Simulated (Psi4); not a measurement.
**SiH3 (silyl radical) at U-r2SCAN/cc-pVTZ**

Aim: the vertical ionisation energy of SiH3 (silyl radical) at U-r2SCAN/cc-pVTZ, from 2 runs. 

Program for the calculation: Psi4 1.11.

**What is known from experiment.**

The silyl radical is a pyramid of $C_{3v}$ symmetry with three Si–H bonds and an unpaired electron in a silicon orbital of mixed 3s and 3p character; the values below are compiled ones from reference works. The 3p part of that orbital appears in ESR of the radical isolated in krypton, where the $^{29}\mathrm{Si}$ anisotropic coupling constant $B$ has a magnitude of $24$ G [5]. The isotropic $^{1}\mathrm{H}$ coupling of the matrix-trapped radical is $8.1$ G [6]. In krypton the radical rotates, and the observed $g_\perp = 2.005$ and $g_\parallel = 2.007$ [5] are motional averages, not the principal values of a fixed molecule.

The pyramid inverts through a planar form, and its umbrella mode $\nu_2$ ($A_1$) lies at $727.9\ \mathrm{cm^{-1}}$ in the gas [4]. This is an anharmonic interval in a double-well potential, so a harmonic frequency computed at the pyramidal minimum should lie above it.

For the energy of the bonds, the enthalpy of formation of the gas at $298$ K is given as $205.4 \pm 13$ kJ/mol [1] and as $200.4 \pm 2.5$ kJ/mol [2], which agree within their uncertainties. The $\mathrm{H_2Si{-}H}$ dissociation energy is listed as $268$ kJ/mol [3], which is low against the usual value of about $290$ kJ/mol and is doubtful as a benchmark. Adding an electron to the half-filled orbital releases $1.406$ eV, the electron affinity [3].

Sources

[1] a printed reference work, on heats of formation of free radicals
[2] a printed reference work, on enthalpies of formation of free radicals
[3] a printed reference work, on structure and properties of AH3 type molecules
[4] a printed reference work, on vibrational frequencies of pyramidal XH3 molecules
[5] a printed reference work, on ESR of matrix-isolated Group IV hydride radicals
[6] a printed reference work, on EPR hyperfine couplings of small inorganic radicals

This is context; the session makes no direct comparison.

## 1. The structure to begin with

SiH3 has 4 atoms, charge 0, and is taken as a doublet. SMILES: `[SiH3]`. Geometry: relaxed at PBE0-D4/def2-TZVP.

Bond lengths: Si1–H2 1.486 Å, Si1–H3 1.486 Å, Si1–H4 1.486 Å. Angles: H2–Si1–H3 111.2°, H2–Si1–H4 111.2°, H3–Si1–H4 111.2°.

## 2. Energy and gradient at U-r2SCAN/cc-pVTZ

The input, job.in:

```
memory 1600 mb

molecule {
  0 2
  Si     0.293780    -0.026900    -0.164030
  H      0.559150     0.665300     1.123900
  H     -0.224040    -1.401650     0.060130
  H     -0.628890     0.763250    -1.019990
  units angstrom
  symmetry c1
  no_reorient
  no_com
}

set {
  basis cc-pVTZ
  reference uks
  puream true
  e_convergence 1e-09
  d_convergence 1e-08
  scf_type pk
  dft_radial_points 99
  dft_spherical_points 590
  maxiter 100
}

energy_value, wavefunction = gradient('r2scan', return_wfn=True)
```

Launch:

```sh
$ psi4 -n 1 job.in job.out
```

job.out:

```text
[...]
  Running in c1 symmetry.
[...]
  Nuclear repulsion =   15.603296005737016
[...]
  Multiplicity = 2
[...]
  Nalpha       = 9
  Nbeta        = 8
[...]
    Number of basis functions: 76
[...]
   @UKS iter   1:  -291.16798716347324   -2.95743e-01   3.76618e-03 DIIS/ADIIS
[...]
   @UKS iter  10:  -291.21036182152693   -6.59384e-12   1.97387e-09 DIIS
[...]
   @S^2 Observed:                7.552639364E-01
[...]
    Orbital Energies [Eh]
    ---------------------
    Alpha Occupied:
       1A    -65.845492     2A     -5.213803     3A     -3.559904
       4A     -3.553991     5A     -3.553990     6A     -0.511264
       7A     -0.333929     8A     -0.333928     9A     -0.208655
    Alpha Virtual:
      10A      0.021342    11A      0.021346    12A      0.030101
      13A      0.145054    14A      0.165416    15A      0.165419
      16A      0.205288    17A      0.205289    18A      0.238225
      19A      0.337238    20A      0.337248    21A      0.347776
      22A      0.416389    23A      0.562968    24A      0.562971
      25A      0.636760    26A      0.703268    27A      0.703268
[...]
  @UKS Final Energy:  -291.21036182152693
   => Energetics <=
    Nuclear Repulsion Energy =             15.6032960057370165
    One-Electron Energy =                -433.6667226733513303
    Two-Electron Energy =                 148.8002284338399477
    DFT Exchange-Correlation Energy =     -21.9471635877526090
    Empirical Dispersion Energy =           0.0000000000000000
    VV10 Nonlocal Energy =                  0.0000000000000000
    Total Energy =                       -291.2103618215269307
[...]
 Multipole Moments:
 ------------------------------------------------------------------------------------
     Multipole            Electronic (a.u.)      Nuclear  (a.u.)        Total (a.u.)
 ------------------------------------------------------------------------------------
 L = 1.  Multiply by 2.5417464519 to convert [e a0] to [Debye]
 Dipole X            :         -7.2009798            7.2171286            0.0161489
 Dipole Y            :          0.6593590           -0.6608372           -0.0014783
 Dipole Z            :          4.0205853           -4.0296142           -0.0090289
 Magnitude           :                                                    0.0185605
[...]
  -Total Gradient:
     Atom            X                  Y                   Z
    ------   -----------------  -----------------  -----------------
       1        0.000161207437    -0.000015134367    -0.000094351669
       2       -0.000263571785    -0.000135783870    -0.000172194158
       3       -0.000089149901     0.000324470580     0.000064708048
       4        0.000001088230    -0.000156014360     0.000303516935
[...]
```

Wall time 20 s (1 thread of Intel Xeon 6975P-C (Granite Rapids), shared host); peak memory 1.1 GiB.

## 3. The singlet cation: a single-point energy at r2SCAN/cc-pVTZ

The input, h3si.py:

```python
import psi4

psi4.set_memory('1600 MB')
psi4.set_num_threads(1)
psi4.set_output_file('run.log', False)

m = psi4.geometry("""
1 1
Si     0.293780    -0.026900    -0.164030
H      0.559150     0.665300     1.123900
H     -0.224040    -1.401650     0.060130
H     -0.628890     0.763250    -1.019990
units angstrom
symmetry c1
no_reorient
no_com
""")

options = {'basis': 'cc-pVTZ', 'puream': True, 'e_convergence': 1e-09, 'd_convergence': 1e-08, 'scf_type': 'pk', 'dft_radial_points': 99, 'dft_spherical_points': 590}
psi4.set_options(options)

e_tot, wfn = psi4.energy("r2scan", return_wfn=True)
print('E =', round(e_tot, 9))
```

Launch:

```sh
$ python h3si.py
```

run.log:

```text
[...]
  Running in c1 symmetry.
[...]
  Nuclear repulsion =   15.603296005737016
[...]
  Multiplicity = 1
[...]
  Nalpha       = 8
  Nbeta        = 8
[...]
    Number of basis functions: 76
[...]
   @RKS iter   1:  -290.85903752732111    1.32063e-02   2.66304e-03 ADIIS/DIIS
[...]
   @RKS iter   8:  -290.87733891276758   -1.81331e-11   9.94774e-09 DIIS
[...]
    Orbital Energies [Eh]
    ---------------------
    Doubly Occupied:
       1A    -66.188057     2A     -5.550952     3A     -3.901388
       4A     -3.887439     5A     -3.887439     6A     -0.782553
       7A     -0.601052     8A     -0.601050
[...]
  @RKS Final Energy:  -290.87733891276758
   => Energetics <=
    Nuclear Repulsion Energy =             15.6032960057370165
    One-Electron Energy =                -428.3423464041293300
    Two-Electron Energy =                 143.5307152696734079
    DFT Exchange-Correlation Energy =     -21.6690037840486909
    Empirical Dispersion Energy =           0.0000000000000000
    VV10 Nonlocal Energy =                  0.0000000000000000
    Total Energy =                       -290.8773389127675841
[...]
 Multipole Moments:
 ------------------------------------------------------------------------------------
     Multipole            Electronic (a.u.)      Nuclear  (a.u.)        Total (a.u.)
 ------------------------------------------------------------------------------------
 L = 1.  Multiply by 2.5417464519 to convert [e a0] to [Debye]
 Dipole X            :         -6.4335101            7.2171286            0.7836185
 Dipole Y            :          0.5890823           -0.6608372           -0.0717549
 Dipole Z            :          3.5920803           -4.0296142           -0.4375339
 Magnitude           :                                                    0.9003570
[...]
```

Standard output:

```text
E = -290.877338913
```

Run time: 10 s. Hardware: 1 thread of Intel Xeon 6975P-C (Granite Rapids), shared host; peak memory 1.1 GiB.

## 4. Results

Level: U-r2SCAN/cc-pVTZ.

| quantity | value |
| --- | --- |
| doublet SiH3: total energy | -291.21036 Eh |
| doublet SiH3: dipole moment | 0.05 D |
| doublet SiH3: HOMO energy (highest over α and β) | -5.68 eV |
| doublet SiH3: LUMO energy (lowest over α and β) | -2.95 eV |
| doublet SiH3: ⟨S²⟩ | 0.755 |
| doublet SiH3: largest force on an atom | 0.018 eV/Å |
| singlet cation: total energy | -290.87734 Eh |
| singlet cation: HOMO energy | -16.36 eV |
| singlet cation: LUMO energy | -11.95 eV |
| singlet cation: HOMO–LUMO gap | 4.41 eV |
| vertical ionisation energy (to the singlet cation) | 9.062 eV |

In words: Removing an electron at fixed nuclei costs 9.06 eV (874 kJ/mol). 
